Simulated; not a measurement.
**SiCl2 (SMILES Cl[Si]Cl) at wB97X/cc-pVTZ**

Aim: the energy change on altering one bond length of SiCl2 at wB97X/cc-pVTZ, from 2 runs. 

The results are computed with an electronic-structure code.

37 further runs of the same task are left out: 1 that didn't finish, 36 set aside as unsound or not needed.

**Experimental background.**

Dichlorosilylene is a bent triatomic molecule with a singlet ground state, ¹A₁. The properties below are for the gas and are quoted from reference works.

Spectroscopy gives a ground-state Si–Cl bond length r₀ of 2.068 Å and a Cl–Si–Cl angle of 101.5° [4]. The r₀ length includes zero-point motion and should exceed the equilibrium length of a static calculation by a few thousandths of an ångström. The symmetric stretch ν₁ lies at 521.6 cm⁻¹ and the bend ν₂ at 200.6 cm⁻¹ [4].

The origin T₀₀ of the transition from the ground state to the excited ¹B₁ state is at 30013.5 cm⁻¹ [4], about 3.7 eV. In the excited state the bond shortens to 2.032 Å and the angle opens to 123.4° [4]. Because the angle changes by 21.9°, a vertical excitation energy calculated at the ground-state geometry lies above T₀₀; the closer counterpart is the energy difference between the two relaxed states, corrected for their zero-point energies. Laser-induced fluorescence detects the molecule in silicon chloride or chlorine plasmas with excitation at 320 nm [5]. That photon energy is about 0.15 eV above the origin, so the wavelength does not mark the origin itself.

For the standard enthalpy of formation of the gas, one compilation lists −171 ± 3 kJ/mol from mass spectrometry, −167 kJ/mol from tensimetric work and −163 ± 2 kJ/mol from flow, static and equilibrium measurements [1]. Other compiled values are −169 ± 3 kJ/mol at 298 K [3] and −165.64 kJ/mol [2]. These values span 8 kJ/mol, and the stated error ranges of the two extremes do not overlap. They can expose a gross error in a calculated enthalpy but are not a fine test.

Sources

[1] a printed reference work, on structures and heats of formation of silylenes
[2] a printed reference work, on thermochemical and exergy tables of inorganic chemicals
[3] a printed reference work, on enthalpies of formation of free radicals
[4] a printed reference work, on spectroscopy of triatomic heavy carbene analogs
[5] a printed reference work, on laser-induced fluorescence detection of plasma species

This is context; the session makes no direct comparison.

## 1. The structure to begin with

SiCl2 has 3 atoms, charge 0, and is taken as a singlet. SMILES: `Cl[Si]Cl`. The shape is that of a PBE0-D4/def2-TZVP optimisation.

Bond lengths: Cl1–Si2 2.077 Å, Si2–Cl3 2.077 Å. Angles: Cl1–Si2–Cl3 101.3°.

## 2. A single-point energy at wB97X/cc-pVTZ

Contents of job.yaml:

```yaml
crystal:
  periodic: [false, false, false]
  atoms:
    - {symbol: Cl, position_ang: [0.293800, 1.603800, 0.338000]}
    - {symbol: Si, position_ang: [-0.770100, -0.010400, -0.422000]}
    - {symbol: Cl, position_ang: [0.476300, -1.593400, 0.084000]}
basis:
  gaussian:
    orbitals: cc-pVTZ
hamiltonian:
  xc: {name: wB97X}
accuracy: high
output: {orbitals: {seedname: orbitals}}
```

Command:

```bash
dft run job.yaml --threads 1 --pin off --max-ram 3480MiB --events-out events.jsonl --progress --plain --runs-dir runs
```

Output:

```text
Warning: RAYON_NUM_THREADS=1 ignored (pool sized by the plan → 1); use --threads N
Functional definition: wB97X
  name "wB97X"
  parameter omega = 0.3/bohr
  parameter cx = 0.157706
  parameter cx1 = 0.726479
  parameter cx2 = 1.04760
  parameter cx3 = -5.70635
  parameter cx4 = 13.2794
  parameter css1 = -4.33879
  parameter css2 = 18.2308
  parameter css3 = -31.7430
  parameter css4 = 17.2901
  parameter cos1 = 2.37031
  parameter cos2 = -11.3995
  parameter cos3 = 6.58405
  parameter cos4 = -3.78132
  exchange = spin_sum(e_x_unif_sr(omega)*poly(b97_u_x, 1 - cx, cx1, cx2, cx3, cx4)) + cx*exact_x_sr(omega)
      + exact_x_lr(omega)
  correlation = spin_sum(e_c_pw_same_spin*poly(b97_u_same, 1, css1, css2, css3, css4))
      + integral(e_c_pw_opposite_spin*poly(b97_u_opposite, 1, cos1, cos2, cos3, cos4))
1569 factors; integrals over basis functions are off by at most 3.2e-9 eV
323 factors; integrals over basis functions are off by at most 1.4e-9 eV
mean field evaluation 1: about -32924.6890 eV, gradient 1.7e1 eV
mean field evaluation 2: about -32925.1321 eV, gradient 1.5e1 eV
mean field evaluation 4: about -32925.6342 eV, gradient 9.7e-1 eV
mean field evaluation 8: about -32925.7055 eV, gradient 3.6e-2 eV
mean field evaluation 16: about -32925.7056 eV, gradient 2.8e-5 eV
mean field -32925.70557401 eV, -1209.9973620001 hartree, gradient 3.1e-8 eV, S^2 0.000000; 0 other end points of the search recorded, 0 dependent functions left out
reference -32925.70557191 eV, -1209.9973619230 hartree; 24, 24 occupied and 78, 78 virtual orbitals, 1569 factors
Total energy: -32925.70557191 eV, -1209.9973619230 hartree
```

It took 27 s on 1 thread of Arm Neoverse V1, shared host; peak memory 0.43 GiB.

## 3. The distorted shape

Contents of input.yaml:

```yaml
basis:
  gaussian: {orbitals: cc-pVTZ}
crystal:
  periodic: [false, false, false]
  atoms:
    - {symbol: Cl, position_ang: [-1.201881, 3.503401, -0.269200]}
    - {symbol: Si, position_ang: [-2.265781, 1.889201, -1.029200]}
    - {symbol: Cl, position_ang: [0.476300, -1.593400, 0.084000]}
accuracy: high
output: {orbitals: {seedname: orbitals}}
hamiltonian: {xc: {name: wB97X}}
```

Command:

```bash
dft run input.yaml --threads 1 --pin off --max-ram 3480MiB --events-out events.jsonl --progress --plain --runs-dir runs
```

Output, cut to the lines that bear on the results:

```text
Warning: RAYON_NUM_THREADS=1 ignored (pool sized by the plan → 1); use --threads N
Functional definition: wB97X
  name "wB97X"
[...]
      + exact_x_lr(omega)
[...]
      + integral(e_c_pw_opposite_spin*poly(b97_u_opposite, 1, cos1, cos2, cos3, cos4))
1369 factors; integrals over basis functions are off by at most 3.7e-9 eV
347 factors; integrals over basis functions are off by at most 1.4e-9 eV
[...]
mean field -32920.87452767 eV, -1209.8198243218 hartree, gradient 3.1e-8 eV, S^2 0.000000; 4 other end points of the search recorded, 0 dependent functions left out
reference -32920.87452518 eV, -1209.8198242303 hartree; 24, 24 occupied and 78, 78 virtual orbitals, 1369 factors
Total energy: -32920.87452518 eV, -1209.8198242303 hartree
```

Wall time 39 s (1 thread of Arm Neoverse V1, shared host); peak memory 0.4 GiB.

## 4. What came out

At wB97X/cc-pVTZ:

| quantity | value |
| --- | --- |
| first shape: total energy | -1209.99736 Eh |
| first shape: HOMO energy | -10.00 eV |
| first shape: LUMO energy | -0.80 eV |
| first shape: HOMO–LUMO gap | 9.21 eV |
| distorted shape: total energy | -1209.81982 Eh |
| distorted shape: HOMO energy | -7.67 eV |
| distorted shape: LUMO energy | -3.63 eV |
| distorted shape: HOMO–LUMO gap | 4.04 eV |
| energy change with the Si2–Cl3 bond stretched from 2.077 to 4.570 Å | 4.831 eV |

In words: With the Si2–Cl3 bond stretched from 2.077 to 4.570 Å the energy rises by 4.83 eV (466 kJ/mol). The first shape isn't relaxed at this level, so the change isn't measured from a minimum. A restricted reference can't describe the breaking bond well at this length.
